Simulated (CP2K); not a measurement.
# SOF2 (SMILES O=S(F)F) at HF/aug-cc-pVDZ

What is the vertical ionisation energy of SOF2 at HF/aug-cc-pVDZ? 

Program for the calculation: CP2K 2026.2.

2 further runs of the same task are left out: 2 that didn't finish.

**What is known from experiment.**

Rotational spectroscopy of the gas gives, in the A-reduction, $A = 8614.8$ MHz, $B = 8356.95$ MHz and $C = 4952.94$ MHz, as compiled in a reference work [4]. These constants include vibrational averaging, which usually leaves them a few tenths of a percent below those of the static equilibrium structure. That difference far exceeds the last digits quoted, so a calculation without vibrational corrections should not be judged by them.

The molecule is pyramidal, with sulfur at the apex. Compiled bond lengths are $141.2$ pm for S–O [1] and $1.585 \pm 0.005$ Å for S–F [2]. The F–S–O angle is $106.8^\circ$ [1] and the F–S–F angle $92.8 \pm 1^\circ$ [2]. A rigid molecule built from these four values, with the most abundant isotopes, reproduces the three rotational constants to roughly $0.1\,\%$. This shows that the figures are mutually consistent, but not that they are independent.

The total dipole moment is $1.63$ D, also a compiled value [3]. By symmetry it lies in the mirror plane that contains the S–O bond.

The F 1s binding energy depends most on an outside calibration. Gas-phase photoelectron spectroscopy with Mg K$\alpha$ radiation puts it at $693.6$ eV, on a scale where F 1s of CHF$_3$ lies at $694.4$ eV [5]. Any revision of that reference moves the value equally. A Hartree–Fock orbital energy omits the relaxation around the core hole and so overestimates the binding energy.

Sources

[1] a printed reference work, on bond angles and electron pair repulsion in molecules
[2] a printed reference work, on bond lengths and angles of inorganic molecules
[3] a printed reference work, on dielectric and dipole properties of inorganic substances
[4] a printed reference work, on rotational and centrifugal distortion constants of asymmetric rotors
[5] a printed reference work, on fluorine core-level binding energies from photoelectron spectroscopy

The runs below aren't set against these values.

## (1) The system as given

SOF2 has 4 atoms, charge 0, and is taken as a singlet. SMILES: `O=S(F)F`. Geometry: relaxed at PBE0-D4/def2-TZVP.

Bond lengths: O1–S2 1.419 Å, S2–F3 1.588 Å, S2–F4 1.588 Å. Angles: O1–S2–F3 106.5°, O1–S2–F4 106.4°, F3–S2–F4 93.0°.

## (2) A single-point energy at HF/aug-cc-pVDZ

File mol.inp:

```
&FORCE_EVAL
    METHOD QS
    &DFT
        BASIS_SET_FILE_NAME ./aug_cc_pvdz.basis
        POTENTIAL_FILE_NAME POTENTIAL
        &QS
            METHOD GAPW
            EPS_DEFAULT 1.0E-10
        &END QS
        &MGRID
            CUTOFF 280
            REL_CUTOFF 50
            NGRIDS 4
        &END MGRID
        &POISSON
            PERIODIC NONE
            POISSON_SOLVER MULTIPOLE
        &END POISSON
        &SCF
            SCF_GUESS ATOMIC
            EPS_SCF 1.0E-07
            MAX_SCF 80
            ADDED_MOS 5
            &DIAGONALIZATION
                ALGORITHM STANDARD
            &END DIAGONALIZATION
            &MIXING
                METHOD DIRECT_P_MIXING
                ALPHA 0.4
            &END MIXING
        &END SCF
        &XC
            &XC_FUNCTIONAL NONE
            &END XC_FUNCTIONAL
            &HF
                FRACTION 1
                &SCREENING
                    EPS_SCHWARZ 1.0E-10
                &END SCREENING
                &MEMORY
                    MAX_MEMORY 1050
                &END MEMORY
            &END HF
        &END XC
        &PRINT
            &MOMENTS
                PERIODIC F
                REFERENCE COM
                MAX_MOMENT 1
            &END MOMENTS
            &MO ON
                ENERGIES T
                OCCUPATION_NUMBERS T
                NDIGITS 6
                &EACH
                    QS_SCF 0
                &END EACH
                ADD_LAST NUMERIC
            &END MO
            &LOWDIN ON
            &END LOWDIN
            &HIRSHFELD OFF
            &END HIRSHFELD
            &MO_MOLDEN ON
                NDIGITS 8
            &END MO_MOLDEN
        &END PRINT
    &END DFT
    &SUBSYS
        &CELL
            ABC 10.7 9.8 10.9
            PERIODIC NONE
        &END CELL
        &COORD
            O      6.378400     4.786800     4.309550
            S      5.294700     4.294000     5.081650
            F      4.321600     5.524400     5.327750
            F      5.789300     4.275600     6.590450
        &END COORD
        &KIND O
            BASIS_SET aug-cc-pVDZ
            POTENTIAL ALL
            LEBEDEV_GRID 194
            RADIAL_GRID 100
        &END KIND
        &KIND S
            BASIS_SET aug-cc-pVDZ
            POTENTIAL ALL
            LEBEDEV_GRID 194
            RADIAL_GRID 100
        &END KIND
        &KIND F
            BASIS_SET aug-cc-pVDZ
            POTENTIAL ALL
            LEBEDEV_GRID 194
            RADIAL_GRID 100
        &END KIND
    &END SUBSYS
&END FORCE_EVAL

&GLOBAL
    PROJECT_NAME mol
    RUN_TYPE ENERGY
    PRINT_LEVEL MEDIUM
&END GLOBAL
```

Run with:

```
OMP_NUM_THREADS=1 cp2k.psmp mol.inp > mol.out
```

What it wrote (excerpt; [...] marks lines left out):

```text
CP2K| version string:                                       CP2K version 2026.2
[...]
 GLOBAL| Method name                                                        CP2K
[...]
 GLOBAL| Run type                                                         ENERGY
[...]
 DFT| Spin restricted Kohn-Sham (RKS) calculation                            RKS
 DFT| Multiplicity                                                             1
[...]
 DFT| Charge                                                                   0
[...]
 QS| Method:                                                                GAPW
[...]
 QS| Density cutoff [a.u.]:                                                140.0
[...]
 QS| Relative density cutoff [a.u.]:                                        25.0
[...]
                             - Atoms:                                          4
[...]
                             - Spherical basis functions:                     96
[...]
 Number of electrons:                                                         42
[...]
     1 P_Mix/Diag. 0.40E+00    8.6     0.83601311      -672.0901527606 -6.72E+02
[...]
    21 DIIS/Diag.  0.58E-07    0.4     0.00000005      -671.2385135739 -1.02E-12
  *** SCF run converged in    21 steps ***
[...]
  Overlap energy of the core charge distribution:               0.00000183903925
  Self energy of the core charge distribution:               -453.98039172630496
  Core Hamiltonian energy:                                   -244.24317026086743
  Hartree energy:                                              66.92288129562408
  Exchange-correlation energy:                                  0.00000000000000
  Hartree-Fock Exchange energy:                               -53.45818657609250
[...]
                     Mulliken Population Analysis
 #  Atom  Element  Kind  Atomic population                           Net charge
       1     O        1          8.800726                             -0.800726
       2     S        2         14.015480                              1.984520
       3     F        3          9.591872                             -0.591872
       4     F        3          9.591922                             -0.591922
 # Total charge                             42.000000                  0.000000
[...]
  Dipole moment [Debye]
    X= -0.1396644E+01 Y= -0.1588532E+01 Z=  0.4649073E-01  Total=      2.1157057
 ENERGY| Total FORCE_EVAL ( QS ) energy [hartree]           -671.238513573868545
[...]
```

It took 19 s on 1 thread of Intel Xeon Platinum 8488C (Sapphire Rapids), shared host; peak memory 0.67 GiB.

## (3) The doublet cation

File run.inp:

```
&GLOBAL
   PROJECT run
   RUN_TYPE ENERGY
   PRINT_LEVEL MEDIUM
&END GLOBAL
&FORCE_EVAL
   METHOD QUICKSTEP
   &DFT
      BASIS_SET_FILE_NAME ./aug_cc_pvdz.basis
      POTENTIAL_FILE_NAME POTENTIAL
      CHARGE 1
      MULTIPLICITY 2
      UKS T
      &QS
         METHOD GAPW
         EPS_DEFAULT 1.0E-10
      &END QS
      &MGRID
         CUTOFF 280
         REL_CUTOFF 50
         NGRIDS 4
      &END MGRID
      # isolated system
      &POISSON
         PERIODIC NONE
         POISSON_SOLVER MULTIPOLE
      &END POISSON
      # self-consistent field
      &SCF
         SCF_GUESS ATOMIC
         EPS_SCF 1.0E-06
         MAX_SCF 50
         &OT ON
            MINIMIZER DIIS
            PRECONDITIONER FULL_ALL
         &END OT
         &OUTER_SCF
            EPS_SCF 1.0E-06
            MAX_SCF 5
         &END OUTER_SCF
      &END SCF
      # exchange and correlation
      &XC
         &XC_FUNCTIONAL NONE
         &END XC_FUNCTIONAL
         &HF
            FRACTION 1
            &SCREENING
               EPS_SCHWARZ 1.0E-10
               SCREEN_ON_INITIAL_P F
            &END SCREENING
            &INTERACTION_POTENTIAL
               POTENTIAL_TYPE COULOMB
            &END INTERACTION_POTENTIAL
            &MEMORY
               MAX_MEMORY 1050
            &END MEMORY
         &END HF
      &END XC
      &PRINT
         &MOMENTS
            PERIODIC F
            REFERENCE COM
            MAX_MOMENT 1
         &END MOMENTS
         &MO_CUBES
            NLUMO 3
            NHOMO -1
            WRITE_CUBE F
         &END MO_CUBES
         &LOWDIN ON
         &END LOWDIN
         &HIRSHFELD OFF
         &END HIRSHFELD
      &END PRINT
   &END DFT
   # atoms, cell and kinds
   &SUBSYS
      # box in angstrom
      &CELL
         ABC [angstrom] 10.7 9.8 10.9
         PERIODIC NONE
      &END CELL
      &COORD
         O      0.932400     0.066600    -1.017800
         S     -0.151300    -0.426200    -0.245700
         F     -1.124400     0.804200     0.000400
         F      0.343300    -0.444600     1.263100
      &END COORD
      &TOPOLOGY
         &CENTER_COORDINATES
         &END CENTER_COORDINATES
      &END TOPOLOGY
      &KIND O
         BASIS_SET aug-cc-pVDZ
         POTENTIAL ALL
         LEBEDEV_GRID 194
         RADIAL_GRID 100
      &END KIND
      &KIND S
         BASIS_SET aug-cc-pVDZ
         POTENTIAL ALL
         LEBEDEV_GRID 194
         RADIAL_GRID 100
      &END KIND
      &KIND F
         BASIS_SET aug-cc-pVDZ
         POTENTIAL ALL
         LEBEDEV_GRID 194
         RADIAL_GRID 100
      &END KIND
   &END SUBSYS
&END FORCE_EVAL
```

Run with:

```
OMP_NUM_THREADS=1 cp2k.psmp -i run.inp > run.out 2>&1
```

What it wrote (excerpt; [...] marks lines left out):

```text
CP2K| version string:                                       CP2K version 2026.2
[...]
 GLOBAL| Method name                                                        CP2K
[...]
 GLOBAL| Run type                                                         ENERGY
[...]
 DFT| Spin unrestricted (spin-polarized) Kohn-Sham calculation               UKS
 DFT| Multiplicity                                                             2
[...]
 DFT| Charge                                                                   1
[...]
 QS| Method:                                                                GAPW
[...]
 QS| Density cutoff [a.u.]:                                                140.0
[...]
 QS| Relative density cutoff [a.u.]:                                        25.0
[...]
                             - Atoms:                                          4
[...]
                             - Spherical basis functions:                     96
[...]
 Number of electrons:                                                         21
[...]
     1 OT DIIS     0.15E+00    8.5     0.21905354      -633.1455464155 -6.33E+02
[...]
    44 OT DIIS     0.15E+00    0.6     0.00000078      -670.8183154199 -2.15E-08
  *** SCF run converged in    44 steps ***
[...]
  Overlap energy of the core charge distribution:               0.00000183903925
  Self energy of the core charge distribution:               -453.98039172630496
  Core Hamiltonian energy:                                   -244.76951092857723
  Hartree energy:                                              67.53350520227588
  Exchange-correlation energy:                                  0.00000000000000
  Hartree-Fock Exchange energy:                               -53.11528393376905
[...]
                     Mulliken Population Analysis
 #  Atom  Element  Kind  Atomic population (alpha,beta) Net charge  Spin moment
       1     O        1         4.627325     3.693402    -0.320727     0.933923
       2     S        2         6.825451     6.907870     2.266679    -0.082419
       3     F        3         4.773659     4.699514    -0.473172     0.074145
       4     F        3         4.773565     4.699214    -0.472779     0.074351
 # Total charge and spin       21.000000    20.000000     1.000000     1.000000
[...]
 HOMO - LUMO gap [eV] :   14.132172
 ENERGY| Total FORCE_EVAL ( QS ) energy [hartree]           -670.818315419878672
[...]
```

It took 72 s on 1 thread of Intel Xeon Platinum 8488C (Sapphire Rapids), shared host; peak memory 0.7 GiB.

## (4) Summary of results

At HF/aug-cc-pVDZ:

| quantity | value |
| --- | --- |
| singlet SOF2: total energy | -671.23851 Eh |
| singlet SOF2: dipole moment | 2.12 D |
| singlet SOF2: HOMO energy | -13.54 eV |
| singlet SOF2: LUMO energy | 1.86 eV |
| singlet SOF2: HOMO–LUMO gap | 15.40 eV |
| doublet cation: total energy | -670.81832 Eh |
| doublet cation: HOMO energy (highest over α and β) | -23.30 eV |
| doublet cation: LUMO energy (lowest over α and β) | -9.45 eV |
| doublet cation: ⟨S²⟩ | 0.789 |
| vertical ionisation energy (to the doublet cation) | 11.434 eV |

What this shows: The vertical ionisation energy comes to 11.43 eV (264 kcal/mol). −ε(HOMO) before ionisation, 13.54 eV, is 2.11 eV above this ionisation energy.
